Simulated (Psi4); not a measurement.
# KF (SMILES [F][K]): CCSD(T)/def2-TZVPP, part 2 of 2

Psi4 1.11.

**3. The distorted shape, same level**

job.dat reads:

```
memory 1.6 GB

molecule mol {
  0 1
  F
  K 1 R2

  R2 = 3.939
  symmetry c1
  no_reorient
  no_com
}

set globals {
  puream          true
  e_convergence   1e-09
  d_convergence   1e-08
  scf_type        pk
  num_frozen_docc 6
}

e, wfn = energy("ccsd(t)/def2-TZVPP", return_wfn=True)
print_variables()
```

Run with:

```bash
psi4 -n 1 job.dat job.out
```

job.out:

```text
Psi4 1.11 release

   => Loading Basis Set <=

    Name: DEF2-TZVPP
    Role: ORBITAL
    Keyword: BASIS

         ---------------------------------------------------------
                                   SCF
                              RHF Reference
                        1 Threads,   1525 MiB Core
         ---------------------------------------------------------

  ==> Geometry <==

    Molecular point group: c1
    Full point group: C_inf_v

    Geometry (in Angstrom), charge = 0, multiplicity = 1:

       Center              X                  Y                   Z               Mass
    ------------   -----------------  -----------------  -----------------  -----------------
         F            0.000000000000     0.000000000000    -2.647902927947    18.998403162730
         K            0.000000000000     0.000000000000     1.291097072053    38.963706486400

  Running in c1 symmetry.

  Rotational constants: A = ************  B =      0.08507  C =      0.08507 [cm^-1]
  Rotational constants: A = ************  B =   2550.42208  C =   2550.42208 [MHz]
  Nuclear repulsion =   22.972658802886517

  Charge       = 0
  Multiplicity = 1
  Electrons    = 28
  Nalpha       = 14
  Nbeta        = 14

  ==> Algorithm <==

  SCF Algorithm Type is PK.
  DIIS enabled.
  MOM disabled.
  Fractional occupation disabled.
  Guess Type is SAD.
  Energy threshold   = 1.00e-09
  Density threshold  = 1.00e-08
  Integral threshold = 1.00e-12

  ==> Primary Basis <==

  Basis Set: DEF2-TZVPP
    Blend: DEF2-TZVPP
    Number of shells: 24
    Number of basis functions: 64
    Number of Cartesian functions: 72
    Spherical Harmonics?: true
    Max angular momentum: 3

  ==> Integral Setup <==

  Using in-core PK algorithm.
   Calculation information:
      Number of atoms:                   2
      Number of AO shells:              24
      Number of primitives:             51
      Number of atomic orbitals:        72
      Number of basis functions:        64

      Integral cutoff                 1.00e-12
      Number of threads:                 1

  Performing in-core PK
  Using 4328480 doubles for integral storage.
  We computed 33327 shell quartets total.
  Whereas there are 45150 unique shell quartets.

  ==> DiskJK: Disk-Based J/K Matrices <==

    J tasked:                  Yes
    K tasked:                  Yes
    wK tasked:                  No
    Memory [MiB]:             1144
    Schwarz Cutoff:          1E-12

  Minimum eigenvalue in the overlap matrix is 2.7256538414E-02.
  Reciprocal condition number of the overlap matrix is 9.2500066602E-03.
    Using symmetric orthogonalization.

  ==> Pre-Iterations <==

  SCF Guess: Superposition of Atomic Densities via on-the-fly atomic UHF (no occupation information).

   -------------------------
    Irrep   Nso     Nmo
   -------------------------
     A         64      64
   -------------------------
    Total      64      64
   -------------------------

  ==> Iterations <==

                        Total Energy        Delta E     RMS |[F,P]|

   @RHF iter SAD:  -697.80960274855306   -6.97810e+02   0.00000e+00
   @RHF iter   1:  -698.48299638947492   -6.73394e-01   8.44049e-03 ADIIS/DIIS
   @RHF iter   2:  -698.52900340531733   -4.60070e-02   7.48877e-03 ADIIS/DIIS
   @RHF iter   3:  -698.59092699993948   -6.19236e-02   1.98888e-04 ADIIS/DIIS
   @RHF iter   4:  -698.59102971098810   -1.02711e-04   8.08180e-05 DIIS
   @RHF iter   5:  -698.59104800559055   -1.82946e-05   2.05786e-05 DIIS
   @RHF iter   6:  -698.59105158292289   -3.57733e-06   6.78495e-06 DIIS
   @RHF iter   7:  -698.59105208148128   -4.98558e-07   1.40830e-06 DIIS
   @RHF iter   8:  -698.59105209790437   -1.64231e-08   2.27870e-07 DIIS
   @RHF iter   9:  -698.59105209833001   -4.25644e-10   3.18066e-08 DIIS
   @RHF iter  10:  -698.59105209833422   -4.20641e-12   5.02524e-09 DIIS
  Energy and wave function converged.

  ==> Post-Iterations <==

    Orbital Energies [Eh]
    ---------------------

    Doubly Occupied:

       1A   -133.611036     2A    -25.943364     3A    -14.567751
       4A    -11.597702     5A    -11.597702     6A    -11.597550
       7A     -1.824712     8A     -1.195169     9A     -1.032616
      10A     -1.032616    11A     -1.029244    12A     -0.305260
      13A     -0.305260    14A     -0.300348

    Virtual:

      15A     -0.034958    16A      0.029409    17A      0.029409
      18A      0.050835    19A      0.063964    20A      0.097404
      21A      0.097404    22A      0.125688    23A      0.125688
      24A      0.177544    25A      0.329388    26A      0.329388
      27A      0.339640    28A      0.339640    29A      0.347422
      30A      0.741117    31A      0.741117    32A      0.754151
      33A      0.946152    34A      0.960155    35A      0.960155
      36A      1.005275    37A      1.132939    38A      1.326203
      39A      1.326203    40A      1.332878    41A      1.332878
      42A      1.342830    43A      2.569523    44A      2.569939
      45A      2.569939    46A      2.570514    47A      2.570514
      48A      3.930900    49A      3.930900    50A      3.956521
      51A      4.271525    52A      7.724295    53A      7.724738
      54A      7.724738    55A      7.726003    56A      7.726003
      57A      7.728090    58A      7.728090    59A      9.194341
      60A      9.194601    61A      9.194601    62A      9.195505
      63A      9.195505    64A     58.412051

    Final Occupation by Irrep:
              A
    DOCC [    14 ]
    NA   [    14 ]
    NB   [    14 ]

  @RHF Final Energy:  -698.59105209833422

   => Energetics <=

    Nuclear Repulsion Energy =             22.9726588028865173
    One-Electron Energy =               -1011.2467639793917442
    Two-Electron Energy =                 289.6830530781709854
    Total Energy =                       -698.5910520983343304

Computation Completed

Properties will be evaluated at   0.000000,   0.000000,   0.000000 [a0]

Properties computed using the SCF density matrix

 Multipole Moments:

 ------------------------------------------------------------------------------------
     Multipole            Electronic (a.u.)      Nuclear  (a.u.)        Total (a.u.)
 ------------------------------------------------------------------------------------

 L = 1.  Multiply by 2.5417464519 to convert [e a0] to [Debye]
 Dipole X            :         -0.0000000            0.0000000           -0.0000000
 Dipole Y            :         -0.0000000            0.0000000           -0.0000000
 Dipole Z            :          5.7588272            1.3222754            7.0811026
 Magnitude           :                                                    7.0811026

 ------------------------------------------------------------------------------------

	total time  =          0 seconds =       0.00 minutes
 MINTS: Wrapper to libmints.

   Calculation information:
      Number of threads:                 1
      Number of atoms:                   2
      Number of AO shells:              24
      Number of SO shells:              24
      Number of primitives:             51
      Number of atomic orbitals:        72
      Number of basis functions:        64

      Number of irreps:                  1
      Integral cutoff                 1.00e-12
      Number of functions per irrep: [  64 ]

 OEINTS: Overlap, kinetic, potential, dipole, and quadrupole integrals
         stored in file 35.

      Computing two-electron integrals...done
      Computed 308209 non-zero two-electron integrals.
        Stored in file 33.

	Wfn Parameters:
	--------------------
	Wavefunction         = CCSD_T
	Number of irreps     = 1
	Number of MOs        = 64
	Number of active MOs = 58
	AO-Basis             = NONE
	Semicanonical        = false
	Reference            = RHF
	Print Level          = 1

	IRREP	# MOs	# FZDC	# DOCC	# SOCC	# VIRT	# FZVR
	-----	-----	------	------	------	------	------
	 A	   64	    6	    8	    0	    50	    0
	Transforming integrals...
	IWL integrals will be deleted.
	(OO|OO)...
	Presorting SO-basis two-electron integrals.
	Sorting File: SO Ints (nn|nn) nbuckets = 1
	Constructing frozen core operators
	Starting first half-transformation.
	Sorting half-transformed integrals.
	First half integral transformation complete.
	Starting second half-transformation.
	Two-electron integral transformation complete.
	(OO|OV)...
	Starting second half-transformation.
	Two-electron integral transformation complete.
	(OO|VV)...
	Starting second half-transformation.
	Two-electron integral transformation complete.
	(OV|OO)...
	Starting first half-transformation.
	Sorting half-transformed integrals.
	First half integral transformation complete.
	Starting second half-transformation.
	Two-electron integral transformation complete.
	(OV|OV)...
	Starting second half-transformation.
	Two-electron integral transformation complete.
	(OV|VV)...
	Starting second half-transformation.
	Two-electron integral transformation complete.
	(VV|OO)...
	Starting first half-transformation.
	Sorting half-transformed integrals.
	First half integral transformation complete.
	Starting second half-transformation.
	Two-electron integral transformation complete.
	(VV|OV)...
	Starting second half-transformation.
	Two-electron integral transformation complete.
	(VV|VV)...
	Starting second half-transformation.
	Two-electron integral transformation complete.
	Frozen core energy     =   -661.12066250078010

	Size of irrep 0 of <ab|cd> integrals:      6.250 (MW) /     50.000 (MB)
	Total:                                     6.250 (MW) /     50.000 (MB)

	Size of irrep 0 of <ia|bc> integrals:      1.000 (MW) /      8.000 (MB)
	Total:                                     1.000 (MW) /      8.000 (MB)

	Size of irrep 0 of tijab amplitudes:       0.160 (MW) /      1.280 (MB)
	Total:                                     0.160 (MW) /      1.280 (MB)

	Nuclear Rep. energy          =     22.97265880288652
	SCF energy                   =   -698.59105209833422
	One-electron energy          =   -106.83564971026863
	Two-electron energy          =     46.39260130982744
	Reference energy             =   -698.59105209833479

	total time  =          1 seconds =       0.02 minutes
            **************************
            *                        *
            *        CCENERGY        *
            *                        *
            **************************

    Nuclear Rep. energy (wfn)     =   22.972658802886517
    SCF energy          (wfn)     = -698.591052098334217
    Reference energy    (file100) = -698.591052098334785

    Input parameters:
    -----------------
    Wave function   =     CCSD_T
    Reference wfn   =     RHF
    Brueckner       =     No
    Memory (Mbytes) =     1600.0
    Maxiter         =     50
    R_Convergence   =     1.0e-07
    E_Convergence   =     1.0e-09
    Restart         =     Yes
    DIIS            =     Yes
    AO Basis        =     NONE
    ABCD            =     NEW
    Cache Level     =     2
    Cache Type      =     LOW
    Print Level     =     1
    Num. of threads =     1
    # Amps to Print =     10
    Print MP2 Amps? =     No
    Analyze T2 Amps =     No
    Print Pair Ener =     No
    Local CC        =     No
    SCS-MP2         =     False
    SCSN-MP2        =     False
    SCS-CCSD        =     False

MP2 correlation energy -0.4285035589528430
                Solving CC Amplitude Equations
                ------------------------------
  Iter             Energy              RMS        T1Diag      D1Diag    New D1Diag    D2Diag
  ----     ---------------------    ---------   ----------  ----------  ----------   --------
     0        -0.428503558952843    0.000e+00    0.000000    0.000000    0.000000    0.113726
     1        -0.428396497213494    6.084e-02    0.012471    0.038176    0.038176    0.107286
     2        -0.434180568930548    3.313e-02    0.010381    0.032419    0.032419    0.113737
     3        -0.436663742988910    1.612e-02    0.012652    0.040802    0.040802    0.116148
     4        -0.437287117847220    8.902e-03    0.014668    0.048323    0.048323    0.117694
     5        -0.437161421778438    6.155e-03    0.016095    0.054046    0.054046    0.118614
     6        -0.437003112249117    4.054e-03    0.017139    0.058433    0.058433    0.119177
     7        -0.436999084803501    2.371e-03    0.017954    0.061933    0.061933    0.119567
     8        -0.437027506256642    1.332e-03    0.018336    0.063688    0.063688    0.119715
     9        -0.436989670769630    7.346e-04    0.018455    0.064353    0.064353    0.119727
    10        -0.437001882232843    4.125e-04    0.018394    0.064258    0.064258    0.119701
    11        -0.437018250821119    2.704e-04    0.018465    0.064613    0.064613    0.119739
    12        -0.437021324003170    1.158e-04    0.018461    0.064629    0.064629    0.119748
    13        -0.437024250038856    6.029e-05    0.018462    0.064645    0.064645    0.119757
    14        -0.437025708951268    3.315e-05    0.018463    0.064647    0.064647    0.119760
    15        -0.437026199747809    1.803e-05    0.018464    0.064651    0.064651    0.119762
    16        -0.437026205171099    1.054e-05    0.018465    0.064656    0.064656    0.119762
    17        -0.437026045061315    5.701e-06    0.018466    0.064659    0.064659    0.119763
    18        -0.437025939036359    3.303e-06    0.018466    0.064662    0.064662    0.119763
    19        -0.437025905172411    1.547e-06    0.018467    0.064663    0.064663    0.119763
    20        -0.437025895863644    7.574e-07    0.018467    0.064663    0.064663    0.119763
    21        -0.437025891108024    5.051e-07    0.018467    0.064664    0.064664    0.119763
    22        -0.437025895343543    3.405e-07    0.018467    0.064664    0.064664    0.119763
    23        -0.437025899552762    2.027e-07    0.018467    0.064664    0.064664    0.119763
    24        -0.437025903158747    1.080e-07    0.018467    0.064665    0.064665    0.119763
    25        -0.437025904966620    5.628e-08    0.018467    0.064665    0.064665    0.119763
    26        -0.437025906157706    3.846e-08    0.018467    0.064665    0.064665    0.119763
    27        -0.437025906306911    1.740e-08    0.018467    0.064665    0.064665    0.119763
    28        -0.437025906196932    7.970e-09    0.018467    0.064665    0.064665    0.119763

    Iterations converged.

    Largest TIA Amplitudes:
              7   9         0.0410466256
              7   0         0.0344482586
              7   3         0.0259835175
              7   4        -0.0230921574
              6   8        -0.0199510088
              5   7        -0.0199510085
              6   1        -0.0093883759
              5   2        -0.0093883757
              5  19        -0.0075793556
              6  20        -0.0075793555

    Largest TIjAb Amplitudes:
      6   6  20  20        -0.0453281556
      5   5  19  19        -0.0453281554
      5   6  19  20        -0.0313752676
      6   5  20  19        -0.0313752676
      7   7  18  18        -0.0310696775
      6   7  20  18        -0.0236965555
      7   6  18  20        -0.0236965555
      5   7  19  18        -0.0236965554
      7   5  18  19        -0.0236965554
      3   3  16  16        -0.0231005222

    SCF energy       (wfn)                    = -698.591052098334217
    Reference energy (file100)                = -698.591052098334785

    Opposite-spin MP2 correlation energy      =   -0.313091404307599
    Same-spin MP2 correlation energy          =   -0.115412154645244
    Singles MP2 correlation energy            =   -0.000000000000000
    MP2 correlation energy                    =   -0.428503558952843
      * MP2 total energy                      = -699.019555657287583

    Opposite-spin CCSD correlation energy     =   -0.332358418522085
    Same-spin CCSD correlation energy         =   -0.104667487674848
    Singles CCSD correlation energy           =    0.000000000000000
    CCSD correlation energy                   =   -0.437025906196932
      * CCSD total energy                     = -699.028078004531721

            **************************
            *                        *
            *        CCTRIPLES       *
            *                        *
            **************************

    Wave function   =    CCSD_T
    Reference wfn   =      RHF

    Nuclear Rep. energy (wfn)                =   22.972658802886517
    SCF energy          (wfn)                = -698.591052098334217
    Reference energy    (file100)            = -698.591052098334785
    CCSD energy         (file100)            =   -0.437025906196932
    Total CCSD energy   (file100)            = -699.028078004531721

    Number of ijk index combinations:              120
    Approx. words needed per explicit thread:          500000
    Number of threads for explicit ijk threading:    1

    MKL num_threads set to 1 for explicit threading.

    (T) energy                                =   -0.009011243189907
      * CCSD(T) total energy                  = -699.037089247721610

  Variable Map:
  ----------------------------------------------------------------------------
  "(T) CORRECTION ENERGY"                 =>      -0.009011243190
  "CC D1 DIAGNOSTIC"                      =>       0.064664565357
  "CC D2 DIAGNOSTIC"                      =>       0.119762865352
  "CC NEW D1 DIAGNOSTIC"                  =>       0.064664565357
  "CC T1 DIAGNOSTIC"                      =>       0.018467001287
  "CCSD CORRELATION ENERGY"               =>      -0.437025906197
  "CCSD DOUBLES ENERGY"                   =>      -0.437025906197
  "CCSD ITERATIONS"                       =>      28.000000000000
  "CCSD OPPOSITE-SPIN CORRELATION ENERGY" =>      -0.332358418522
  "CCSD SAME-SPIN CORRELATION ENERGY"     =>      -0.104667487675
  "CCSD SINGLES ENERGY"                   =>       0.000000000000
  "CCSD TOTAL ENERGY"                     =>    -699.028078004532
  "CCSD(T) CORRELATION ENERGY"            =>      -0.446037149387
  "CCSD(T) TOTAL ENERGY"                  =>    -699.037089247722
  "CURRENT CORRELATION ENERGY"            =>      -0.446037149387
  "CURRENT ENERGY"                        =>    -699.037089247722
  "CURRENT REFERENCE ENERGY"              =>    -698.591052098334
  "DD SOLVATION ENERGY"                   =>       0.000000000000
  "HF KINETIC ENERGY"                     =>     698.526971858304
  "HF POTENTIAL ENERGY"                   =>   -1397.118023956639
  "HF TOTAL ENERGY"                       =>    -698.591052098334
  "HF VIRIAL RATIO"                       =>       2.000091736243
  "MP2 CORRELATION ENERGY"                =>      -0.428503558953
  "MP2 DOUBLES ENERGY"                    =>      -0.428503558953
  "MP2 OPPOSITE-SPIN CORRELATION ENERGY"  =>      -0.313091404308
  "MP2 SAME-SPIN CORRELATION ENERGY"      =>      -0.115412154645
  "MP2 SINGLES ENERGY"                    =>      -0.000000000000
  "MP2 TOTAL ENERGY"                      =>    -699.019555657288
  "NUCLEAR REPULSION ENERGY"              =>      22.972658802887
  "ONE-ELECTRON ENERGY"                   =>   -1011.246763979392
  "PCM POLARIZATION ENERGY"               =>       0.000000000000
  "PE ENERGY"                             =>       0.000000000000
  "SCF ITERATION ENERGY"                  =>    -698.591052098334
  "SCF ITERATIONS"                        =>      10.000000000000
  "SCF TOTAL ENERGY"                      =>    -698.591052098334
  "TWO-ELECTRON ENERGY"                   =>     289.683053078171

  Array Variable Map:
  ----------------------------------------------------------------------------
  "CURRENT DIPOLE"                        =>      -0.000000001216 ... 7.081102587960 1 by 3
  "SCF DIPOLE"                            =>      -0.000000001216 ... 7.081102587960 1 by 3
  "SCF TOTAL ENERGIES"                    =>    -697.809602748553 ... -698.591052098334 1 by 11

    Psi4 run time: 0:00:08.08
```

Run time: 9 s. Hardware: 1 thread of Intel Xeon 6975P-C (Granite Rapids), shared host; peak memory 0.31 GiB.

**4. Summary of results**

What follows sums up all 2 parts.

At CCSD(T)/def2-TZVPP, 6 core orbitals frozen:

```
                                                         quantity          value
                                        first shape: total energy  -699.12178 Eh
                 first shape: HOMO energy (Hartree–Fock orbitals)      -11.14 eV
                 first shape: LUMO energy (Hartree–Fock orbitals)        0.02 eV
               first shape: HOMO–LUMO gap (Hartree–Fock orbitals)       11.16 eV
         first shape: correlation energy (6 core orbitals frozen)     -448.3 mEh
                                      first shape: (T) correction      -9.29 mEh
                                       first shape: T1 diagnostic          0.012
                                    distorted shape: total energy  -699.03709 Eh
             distorted shape: HOMO energy (Hartree–Fock orbitals)       -8.17 eV
             distorted shape: LUMO energy (Hartree–Fock orbitals)       -0.95 eV
           distorted shape: HOMO–LUMO gap (Hartree–Fock orbitals)        7.22 eV
     distorted shape: correlation energy (6 core orbitals frozen)     -446.0 mEh
                                  distorted shape: (T) correction      -9.01 mEh
                                   distorted shape: T1 diagnostic          0.018
energy change with the F1–K2 bond stretched from 2.188 to 3.939 Å       2.305 eV
```

**Reading.** With the F1–K2 bond stretched from 2.188 to 3.939 Å the energy rises by 2.30 eV (53 kcal/mol). The first shape isn't relaxed at this level, so the change isn't measured from a minimum. The triples (first shape) make up 2.1 % of the correlation energy. The triples (distorted shape) make up 2.0 % of the correlation energy.
